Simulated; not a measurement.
# SiC (6H silicon carbide): the structure under pressure, part 2 of 4

The task, for SiC (6H silicon carbide): follow the structure under pressure.

DFT PBE, scalar-relativistic, plane waves, PAW.

### Step 3. Relaxing cell and atoms: 20 GPa

It takes the final geometry of step 2.

Contents of input.yaml:

```yaml
crystal:
  lattice:
    - [3.0950395929, 0.0, 0.0]
    - [-1.5475197965, 2.6803829132, 0.0]
    - [0.0, 0.0, 15.1858786017]
  atoms:
    - { symbol: Si, position: [0.0, 0.0, -4.13095e-05] }
    - { symbol: C, position: [0.0, 0.0, 0.1253130255] }
    - { symbol: Si, position: [0.3333333333, 0.6666666667, 0.1666869942] }
    - { symbol: C, position: [0.3333333333, 0.6666666667, 0.2916861885] }
    - { symbol: Si, position: [0.6666666667, 0.3333333333, 0.333180135] }
    - { symbol: C, position: [0.6666666667, 0.3333333333, 0.4581749663] }
    - { symbol: Si, position: [0.0, 0.0, 0.4999586905] }
    - { symbol: C, position: [0.0, 0.0, 0.6253130255] }
    - { symbol: Si, position: [0.6666666667, 0.3333333333, 0.6666869942] }
    - { symbol: C, position: [0.6666666667, 0.3333333333, 0.7916861885] }
    - { symbol: Si, position: [0.3333333333, 0.6666666667, 0.833180135] }
    - { symbol: C, position: [0.3333333333, 0.6666666667, 0.9581749663] }
scf:
  occupations: { method: fixed }
output:
  forces: true
  stress: true
  eigenvalues: true
hamiltonian:
  xc: pbe
kpoints:
  mp_grid: { grid: [8, 8, 2] }
basis:
  ecutwfc: 600
relax:
  f_tol: 0.002
  max_steps: 60
  cell: { stress_tol: 0.05, p_target: 20.0 }
```

On the command line:

```bash
dft run input.yaml --threads 4 --pin off --max-ram 9216MiB --backend cpu --events-out ev --progress --plain --runs-dir out
```

Standard output:

```text
Warning: RAYON_NUM_THREADS=4 ignored (pool sized by the plan → 4); use --threads N
Engine: dft, x86_64-unknown-linux-gnu
Pseudopotentials: kind: paw
Pseudopotential: Si, paw, valence charge 4, recommended cutoff 420 eV (normal), Si.paw
Pseudopotential: C, paw, valence charge 4, recommended cutoff 420 eV (normal), C.paw
Functional definition: PBE
  parameter kappa = 0.804
  parameter beta = 0.06672455060314922
  exchange = pbe_x(kappa = kappa, mu = beta*pi^2/3)
  correlation = pbe_c(beta = beta)
Crystal: 12 atoms, lattice volume = 125.980 Å³
Basis set: ecut = 600 eV, 4225 PW (Γ), exchange–correlation on 50×50×250 points (8 copies of the dense FFT grid, shifted against one another)
Bands: 36, of which v1, the nominal top of the filled ones, is band 24 counted from 1 (23 counted from 0)
Symmetry: 12 space group operations
Space group: P63mc (ITA 186), of the structure as read, at distance tolerance 5.0e-5 Å
k-points: 20 of 128
Non-local potential: Si, projectors of the file, l = 0: 2, l = 1: 2, l = 2: 2
Non-local potential: C, projectors of the file, l = 0: 2, l = 1: 2, l = 2: 1
PAW form: soft (Blöchl's): semilocal exchange-correlation on the pseudo side does not see the compensation charge
PAW one-centre angular grid: Si, 110 points (default); XC on 64 Gauss nodes
PAW one-centre angular grid: C, 110 points (default); XC on 64 Gauss nodes
Initial density: superposition of atomic densities (neutral atoms: chi_scale 0, normalization atom), corrected by the library's trained network
Initial wavefunctions: pseudopotential atomic-orbital guess
Functional: x = pbe(κ = 0.804, μ = 0.2195149727645171), c = pbe(β = 0.06672455060314922)
SCF iter   1: F=—  HF=-5322.984990 eV  |F-HF|=—  |Δ(HF+E_count)|=         —  Δρ=2.61e-3  dr2=9.03e-3  ethr=1.77e-3  ⟨swp⟩=4.8  Hψ=2945  notcnv=0  defer=195
preconditioner: auto → none  [insulator: Δε(μ)=2.004 eV  Ē_g=11.857 eV  n_scr=10 (ndim 8)  ℏωp=22.9 eV  f_vac=0.000  ε∞_Penn≈4.7]
SCF iter   2: F=—  HF=-5322.984643 eV  |F-HF|=—  |Δ(HF+E_count)|=   3.48e-4  Δρ=9.57e-4  dr2=7.64e-4  ethr=1.88e-5  ⟨swp⟩=2.2  Hψ=1349  notcnv=0  defer=200
SCF iter   3: F=—  HF=-5322.984732 eV  |F-HF|=—  |Δ(HF+E_count)|=   8.90e-5  Δρ=4.23e-4  dr2=1.69e-4  ethr=1.59e-6  ⟨swp⟩=2.0  Hψ=1045  notcnv=0  defer=200
SCF iter   4: F=—  HF=-5322.984845 eV  |F-HF|=—  |Δ(HF+E_count)|=   1.13e-4  Δρ=2.41e-4  dr2=1.39e-4  ethr=3.53e-7  ⟨swp⟩=2.1  Hψ=954  notcnv=0  defer=184
SCF iter   5: F=—  HF=-5322.984846 eV  |F-HF|=—  |Δ(HF+E_count)|=   9.77e-7  Δρ=5.01e-5  dr2=1.71e-6  ethr=2.90e-7  ⟨swp⟩=2.0  Hψ=849  notcnv=0  defer=158
SCF iter   6: F=—  HF=-5322.984813 eV  |F-HF|=—  |Δ(HF+E_count)|=   3.28e-5  Δρ=9.66e-6  dr2=1.34e-7  ethr=3.55e-9  ⟨swp⟩=2.0  Hψ=1054  notcnv=0  defer=143
SCF iter   7: F=-5322.984813 eV  HF=-5322.984813 eV  |F-HF|=4.67e-8  |Δ(HF+E_count)|=   9.08e-8  Δρ=4.81e-6  dr2=6.75e-8  ethr=2.08e-10  ⟨swp⟩=13.9  Hψ=4388  notcnv=0
SCF 1 converged in 7 iterations: F = -5322.984813 eV  dr2 = 6.75e-8
relax step   1: F+E_penalty+E_count = -5322.98481326 eV  Δ(F+E_penalty+E_count) = +0.000e0 eV  max|allowed force component| = 9.310e-4 eV/Å  Δτ_max = 0.0000 Å  P = -0.001 GPa  Ω = 125.980 Å³  (7 SCF iters, dr2 threshold 1.00e-7 eV, accepted)
Crystal: 12 atoms, lattice volume = 119.694 Å³
Basis set: ecut = 600 eV, 3923 PW (Γ), exchange–correlation on 50×50×250 points (8 copies of the dense FFT grid, shifted against one another)
Initial density: handed on by an earlier stage of this run
Initial wavefunctions: those handed on with the density
iter 1 solved again at ethr=4.98e-4 eV; its pass at ethr=3.10e-3 eV (dr2=2.39e-1 eV) is discarded
SCF iter   1: F=—  HF=-5322.834437 eV  |F-HF|=—  |Δ(HF+E_count)|=         —  Δρ=1.29e-2  dr2=2.41e-1  ethr=4.98e-4  ⟨swp⟩=1.0  Hψ=2692  notcnv=0  defer=148
preconditioner: auto → none  [insulator: Δε(μ)=2.160 eV  Ē_g=12.296 eV  n_scr=10 (ndim 8)  ℏωp=23.5 eV  f_vac=0.000  ε∞_Penn≈4.7]
SCF iter   2: F=—  HF=-5322.761256 eV  |F-HF|=—  |Δ(HF+E_count)|=   7.32e-2  Δρ=3.05e-3  dr2=8.84e-3  ethr=4.98e-4  ⟨swp⟩=2.0  Hψ=1095  notcnv=0  defer=198
SCF iter   3: F=—  HF=-5322.758590 eV  |F-HF|=—  |Δ(HF+E_count)|=   2.67e-3  Δρ=9.38e-4  dr2=9.21e-4  ethr=1.84e-5  ⟨swp⟩=2.0  Hψ=1086  notcnv=0  defer=200
SCF iter   4: F=—  HF=-5322.758476 eV  |F-HF|=—  |Δ(HF+E_count)|=   1.14e-4  Δρ=1.87e-4  dr2=1.22e-4  ethr=1.92e-6  ⟨swp⟩=2.9  Hψ=1072  notcnv=0  defer=200
SCF iter   5: F=—  HF=-5322.758456 eV  |F-HF|=—  |Δ(HF+E_count)|=   1.99e-5  Δρ=8.74e-5  dr2=9.51e-6  ethr=2.55e-7  ⟨swp⟩=2.0  Hψ=866  notcnv=0  defer=200
SCF iter   6: F=-5322.758459 eV  HF=-5322.758458 eV  |F-HF|=7.18e-8  |Δ(HF+E_count)|=   2.31e-6  Δρ=1.50e-5  dr2=1.77e-7  ethr=2.50e-9  ⟨swp⟩=14.3  Hψ=4865  notcnv=0
the search or the solves at the SCF's close seem to have found levels that the self-consistency loop had missed (the run counts 1). By its estimate they hold under 1e-12 electrons; where the run keeps them, the occupations were computed again with them
SCF 2 converged in 6 iterations: F = -5322.758459 eV  dr2 = 1.77e-7
relax step   2: F+E_penalty+E_count = -5322.75845851 eV  Δ(F+E_penalty+E_count) = +2.264e-1 eV  max|allowed force component| = 6.701e-3 eV/Å  Δτ_max = 0.0003 Å  P = +12.059 GPa  Ω = 119.694 Å³  energy of the carried Pulay correction = +5.055e-4 eV  (6 SCF iters, dr2 threshold 1.20e-6 eV, accepted)
Crystal: 12 atoms, lattice volume = 115.887 Å³
Basis set: ecut = 600 eV, 3839 PW (Γ), exchange–correlation on 50×50×250 points (8 copies of the dense FFT grid, shifted against one another)
iter 1 solved again at ethr=2.09e-4 eV; its pass at ethr=3.10e-3 eV (dr2=1.00e-1 eV) is discarded
SCF iter   1: F=—  HF=-5322.401773 eV  |F-HF|=—  |Δ(HF+E_count)|=         —  Δρ=8.58e-3  dr2=1.01e-1  ethr=2.09e-4  ⟨swp⟩=1.0  Hψ=2677  notcnv=0  defer=179
preconditioner: auto → none  [insulator: Δε(μ)=2.102 eV  Ē_g=12.508 eV  n_scr=10 (ndim 8)  ℏωp=23.9 eV  f_vac=0.000  ε∞_Penn≈4.7]
SCF iter   2: F=—  HF=-5322.370438 eV  |F-HF|=—  |Δ(HF+E_count)|=   3.13e-2  Δρ=1.89e-3  dr2=3.16e-3  ethr=2.09e-4  ⟨swp⟩=2.0  Hψ=1095  notcnv=0  defer=198
SCF iter   3: F=—  HF=-5322.369488 eV  |F-HF|=—  |Δ(HF+E_count)|=   9.50e-4  Δρ=6.04e-4  dr2=3.63e-4  ethr=6.59e-6  ⟨swp⟩=2.0  Hψ=1070  notcnv=0  defer=200
SCF iter   4: F=—  HF=-5322.369448 eV  |F-HF|=—  |Δ(HF+E_count)|=   4.00e-5  Δρ=1.62e-4  dr2=1.15e-4  ethr=7.56e-7  ⟨swp⟩=2.2  Hψ=932  notcnv=0  defer=165
SCF iter   5: F=—  HF=-5322.369425 eV  |F-HF|=—  |Δ(HF+E_count)|=   2.34e-5  Δρ=6.25e-5  dr2=2.76e-6  ethr=2.39e-7  ⟨swp⟩=2.0  Hψ=859  notcnv=0  defer=155
SCF iter   6: F=-5322.369426 eV  HF=-5322.369426 eV  |F-HF|=3.11e-10  |Δ(HF+E_count)|=   1.77e-6  Δρ=7.96e-6  dr2=5.46e-8  ethr=2.50e-9  ⟨swp⟩=13.4  Hψ=4638  notcnv=0
SCF 3 converged in 6 iterations: F = -5322.369426 eV  dr2 = 5.46e-8
relax step   3: F+E_penalty+E_count = -5322.36942641 eV  Δ(F+E_penalty+E_count) = +3.890e-1 eV  max|allowed force component| = 3.262e-3 eV/Å  Δτ_max = 0.0004 Å  P = +20.940 GPa  Ω = 115.887 Å³  energy of the carried Pulay correction = +8.336e-4 eV  (6 SCF iters, dr2 threshold 1.20e-6 eV, accepted)
Crystal: 12 atoms, lattice volume = 116.279 Å³
Basis set: ecut = 600 eV, 3851 PW (Γ), exchange–correlation on 50×50×250 points (8 copies of the dense FFT grid, shifted against one another)
iter 1 solved again at ethr=2.49e-6 eV; its pass at ethr=3.10e-3 eV (dr2=1.19e-3 eV) is discarded
SCF iter   1: F=—  HF=-5322.419755 eV  |F-HF|=—  |Δ(HF+E_count)|=         —  Δρ=9.12e-4  dr2=1.15e-3  ethr=2.49e-6  ⟨swp⟩=1.2  Hψ=2247  notcnv=0  defer=164
preconditioner: auto → none  [insulator: Δε(μ)=2.000 eV  Ē_g=12.430 eV  n_scr=10 (ndim 8)  ℏωp=23.9 eV  f_vac=0.000  ε∞_Penn≈4.7]
SCF iter   2: F=—  HF=-5322.419392 eV  |F-HF|=—  |Δ(HF+E_count)|=   3.63e-4  Δρ=1.95e-4  dr2=3.31e-5  ethr=2.40e-6  ⟨swp⟩=2.0  Hψ=1065  notcnv=0  defer=200
SCF iter   3: F=—  HF=-5322.419382 eV  |F-HF|=—  |Δ(HF+E_count)|=   9.84e-6  Δρ=6.36e-5  dr2=4.07e-6  ethr=2.50e-9  ⟨swp⟩=11.3  Hψ=4524  notcnv=0
SCF iter   4: F=—  HF=-5322.419382 eV  |F-HF|=—  |Δ(HF+E_count)|=   1.43e-7  Δρ=2.46e-5  dr2=3.14e-6  ethr=2.50e-9  ⟨swp⟩=7.8  Hψ=3229  notcnv=0
SCF iter   5: F=-5322.419381 eV  HF=-5322.419381 eV  |F-HF|=1.91e-8  |Δ(HF+E_count)|=   6.89e-7  Δρ=6.91e-6  dr2=2.68e-8  ethr=2.50e-9  ⟨swp⟩=5.6  Hψ=3136  notcnv=0
SCF 4 converged in 5 iterations: F = -5322.419381 eV  dr2 = 2.68e-8
relax step   4: F+E_penalty+E_count = -5322.41938122 eV  Δ(F+E_penalty+E_count) = -4.995e-2 eV  max|allowed force component| = 1.067e-3 eV/Å  Δτ_max = 0.0001 Å  P = +19.963 GPa  Ω = 116.279 Å³  energy of the carried Pulay correction = +7.990e-4 eV  (5 SCF iters, dr2 threshold 1.20e-6 eV, accepted)
Basis set: ecut = 600 eV, 3851 PW (Γ), exchange–correlation on 50×50×240 points (8 copies of the dense FFT grid, shifted against one another)
Initial wavefunctions: pseudopotential atomic-orbital guess (no wavefunctions were taken with the density)
iter 1 solved again at ethr=5.30e-8 eV; its pass at ethr=3.10e-3 eV (dr2=2.55e-5 eV) is discarded
SCF iter   1: F=—  HF=-5322.418460 eV  |F-HF|=—  |Δ(HF+E_count)|=         —  Δρ=6.74e-5  dr2=4.29e-7  ethr=5.30e-8  ⟨swp⟩=4.1  Hψ=4952  notcnv=0  defer=200
preconditioner: auto → none  [insulator: Δε(μ)=2.009 eV  Ē_g=12.463 eV  n_scr=10 (ndim 8)  ℏωp=23.9 eV  f_vac=0.000  ε∞_Penn≈4.7]
SCF iter   2: F=—  HF=-5322.418508 eV  |F-HF|=—  |Δ(HF+E_count)|=   4.88e-5  Δρ=3.42e-5  dr2=1.08e-7  ethr=8.94e-10  ⟨swp⟩=2.0  Hψ=1041  notcnv=0  defer=188
SCF iter   3: F=—  HF=-5322.418509 eV  |F-HF|=—  |Δ(HF+E_count)|=   8.88e-7  Δρ=2.49e-6  dr2=1.18e-8  ethr=2.26e-10  ⟨swp⟩=2.0  Hψ=1057  notcnv=0  defer=188
SCF iter   4: F=—  HF=-5322.418509 eV  |F-HF|=—  |Δ(HF+E_count)|=   1.84e-9  Δρ=8.39e-7  dr2=2.03e-9  ethr=2.46e-11  ⟨swp⟩=2.1  Hψ=947  notcnv=0  defer=188
SCF iter   5: F=-5322.418509 eV  HF=-5322.418509 eV  |F-HF|=8.91e-11  |Δ(HF+E_count)|=  3.08e-10  Δρ=4.22e-7  dr2=4.88e-11  ethr=1.00e-12  ⟨swp⟩=13.0  Hψ=4821  notcnv=0
SCF 5 converged in 5 iterations: F = -5322.418509 eV  dr2 = 4.88e-11
relax step   5: F+E_penalty+E_count = -5322.41850937 eV  Δ(F+E_penalty+E_count) = +8.718e-4 eV  max|allowed force component| = 1.025e-3 eV/Å  Δτ_max = 0.0000 Å  P = +19.965 GPa  Ω = 116.279 Å³  stress off target by 3.74e-2 GPa  SCF on the basis re-selected at this cell (its energy is not comparable with the rows above)  (5 SCF iters)
basis re-selected at this cell: Δ(F+E_penalty+E_count) = +8.718e-4 eV, ΔP = +0.002 GPa vs the last step (what re-selecting the basis moved, of the pressure what is left beyond the Pulay correction that the steps carried, after the strain that the cell walked since its last selection, with what the two solves' SCF thresholds leave and, on support functions, any second-order correction that the steps lacked; it is no measure of the basis error at this ecutwfc). The dense FFT grid was sized anew with the basis: this SCF ran on 25×25×120 points, the steps before it on 25×25×125, so part of this shift can come from that change (see relax.cell in the input reference). This SCF's stress stands 3.74e-2 GPa from its target on what of the cell is left free (relax.cell.stress_tol is 5.00e-2 GPa) and its largest allowed force component is 1.02e-3 eV/Å (relax.f_tol is 2.00e-3 eV/Å): within both
SCF converged after 5 iterations
Free energy (F): -5322.418509 eV
Harris-Foulkes:  -5322.418509 eV  (|F-HF|=8.91e-11)
Internal energy: -5322.418509 eV  (E = F + TS)
E sigma→0 (E₀):  -5322.418509 eV
Fermi energy:    10.372471 eV
--- Per-component energies (eV) ---
  E_band       = 204.397796
  E_kinetic    = 836.166097
  E_local      = -604.391673  (includes V_loc(G=0)·N_el)
  E_nonlocal   = 316.717618
  E_hartree    = 189.412470
  E_xc         = -640.228634
  E_vxc        = -665.583699  (∫ρ·V_xc dr)
  E_paw        = -3674.514809  (= ΣΔE_a)
  E_vpaw       = -57.335540  (= ΣTr[D̂ρ^β])
  E_aug_tail   = 0.000018  (compensation charges beyond the density's cutoff)
  E_ewald      = -1745.579596
  E_smearing   = -0.000000  (= −TS)
  E_closure    = -0.000000  (closes the sum)
  Σ components = -5322.418509   (vs F -5322.418509, Δ=0.00e0)
--- Forces (eV/Å), atoms counted from 1 ---
  atom   1  Si     0.00000000    -0.00000000    -0.00090823
  atom   2  C     -0.00000000    -0.00000000     0.00090483
  atom   3  Si    -0.00000000     0.00000000    -0.00094133
  atom   4  C      0.00000000    -0.00000000     0.00088907
  atom   5  Si    -0.00000000     0.00000000    -0.00097208
  atom   6  C      0.00000000     0.00000000     0.00102418
  atom   7  Si    -0.00000000     0.00000000    -0.00090823
  atom   8  C      0.00000000     0.00000000     0.00090483
  atom   9  Si     0.00000000    -0.00000000    -0.00094133
  atom  10  C     -0.00000000     0.00000000     0.00088907
  atom  11  Si     0.00000000     0.00000000    -0.00097208
  atom  12  C     -0.00000000    -0.00000000     0.00102418
  max |Σ_I F_I| component: 7.13e-6 eV/Å
--- Stress (GPa, compression-positive) ---
       19.966874      -0.000000       0.000000
       -0.000000      19.966874      -0.000000
        0.000000      -0.000000      19.962645
  P = ⅓ Tr σ = 19.9655 GPa (199.655 kbar)
--- Band table (eV; the first three rows and the last of 20) ---
  k-point 0: bands = ["-5.6108", "-5.0621", "-5.0223", "-3.4393", "-3.4102", "-1.7906", "1.4131", "3.9215", "3.9611", "7.8994", "7.9277", "9.2058", "9.2058", "9.3931", "9.3931", "9.5118", "9.5118", "9.9837", "9.9837", "10.0679", "10.0679", "10.3380", "10.3725", "10.3725", "16.1237", "16.2840", "16.7252", "17.2257", "17.4147", "17.6185", "17.6489", "17.6489", "17.9001", "17.9001", "18.2078", "18.2078"]
  k-point 1: bands = ["-5.4679", "-5.4679", "-4.3486", "-4.3486", "-2.3933", "-2.3933", "2.2433", "2.2433", "5.9151", "5.9151", "9.2658", "9.2658", "9.2658", "9.2658", "9.6031", "9.6031", "9.7259", "9.7259", "9.7259", "9.7259", "10.2757", "10.2757", "10.2757", "10.2757", "16.1877", "16.1877", "16.9478", "16.9478", "17.7156", "17.7156", "17.7437", "17.7437", "17.7437", "17.7437", "18.2738", "18.2738"]
  k-point 2: bands = ["-5.3256", "-4.7812", "-4.7403", "-3.1723", "-3.1427", "-1.5529", "1.6790", "4.1060", "4.1467", "7.6538", "7.7428", "7.8164", "8.2299", "8.3049", "8.6988", "8.9894", "9.0606", "9.0691", "9.1348", "9.4790", "9.7640", "9.8157", "10.1665", "10.2573", "15.9197", "16.3272", "16.3442", "17.0154", "17.3500", "17.5761", "17.8170", "18.0350", "18.1642", "18.2507", "18.3857", "18.4279"]
  k-point 19: bands = ["-1.1658", "-1.1658", "-0.7925", "-0.7925", "-0.3882", "-0.3882", "2.3711", "2.3711", "3.0302", "3.0302", "3.3778", "3.3778", "4.5315", "4.5315", "5.0092", "5.0092", "5.9237", "5.9237", "6.9392", "6.9392", "7.6138", "7.6138", "8.3131", "8.3131", "14.0486", "14.0486", "14.7595", "14.7595", "16.4471", "16.4471", "17.6480", "17.6480", "18.9124", "18.9124", "19.6909", "19.6909"]
--- Relaxed structure (4 steps of the walk, 4 accepted, 1 SCFs on fresh bases) ---
  F+E_penalty+E_count = -5322.41850937 eV   max|allowed force component| = 1.025e-3 eV/Å   (the final SCF, on the basis selected at the relaxed cell)
  cell:  # Å, volume = 116.2788 Å³
    - [3.0137402084493994, 2.8109351905699792e-11, -9.8134308228488e-18]
    - [-1.5068701042490429, 2.6099755809097345, 5.470843214746148e-18]
    - [-4.814981025867524e-17, 3.196101681496077e-18, 14.782856969495162]
  atoms:
    - { symbol: Si, position: [1.461728865263893e-20, -1.6245643544569577e-31, -1.05873510615783e-6] }
    - { symbol: C, position: [-5.0202486971404654e-21, 4.282786713831116e-32, 0.1252992015375115] }
    - { symbol: Si, position: [0.33333333333333326, 0.6666666666666666, 0.16665985316057616] }
    - { symbol: C, position: [0.33333333333333326, 0.6666666666666666, 0.2916771147355254] }
    - { symbol: Si, position: [0.6666666666666665, 0.3333333333333333, 0.3331739081467892] }
    - { symbol: C, position: [0.6666666666666665, 0.3333333333333333, 0.45819098115470364] }
    - { symbol: Si, position: [1.4617288652638564e-20, -1.527262445899078e-31, 0.4999989412648938] }
    - { symbol: C, position: [-5.0202486971447025e-21, 6.596310059526283e-32, 0.6252992015375115] }
    - { symbol: Si, position: [0.6666666666666665, 0.3333333333333333, 0.6666598531605761] }
    - { symbol: C, position: [0.6666666666666665, 0.3333333333333333, 0.7916771147355253] }
    - { symbol: Si, position: [0.33333333333333326, 0.6666666666666666, 0.8331739081467892] }
    - { symbol: C, position: [0.33333333333333326, 0.6666666666666666, 0.9581909811547036] }
```

Run time: 17 s. Hardware: 4 threads of Intel Xeon Platinum 8259CL at 2.50GHz (Skylake/Cascade Lake), shared host; peak memory 0.62 GiB.

Step by step:

```
step  energy from step 1 (eV/cell)  largest force component (eV/Å)  pressure (GPa)  volume (Å³)
   1                        0.0000                          0.0009            0.00       125.98
   2                        0.2264                          0.0067           12.06       119.69
   3                        0.6154                          0.0033           20.94       115.89
   4                        0.5654                          0.0011           19.96       116.28
   5                        0.5663                          0.0010           19.97       116.28
```

Step 1 is the start. Step 5 repeats the geometry before it on a plane-wave basis chosen anew for that cell, so its energy need not be comparable with the rows above.

«Before» is this run's own start.

|  | before | after | change |
| --- | --- | --- | --- |
| a (Å) | 3.095 | 3.014 | -2.6 % |
| b (Å) | 3.095 | 3.014 | -2.6 % |
| c (Å) | 15.186 | 14.783 | -2.7 % |
| volume (Å³/atom) | 10.50 | 9.69 | -7.7 % |
| shortest distance (Å) | 1.894 | 1.844 | -2.6 % |
| space group (0.01 Å) | P6_3mc | P6_3mc | same |

Forces and stress were held to the start's 12 operations: a distortion of lower symmetry was not tested.

[end of part 2 of 4]
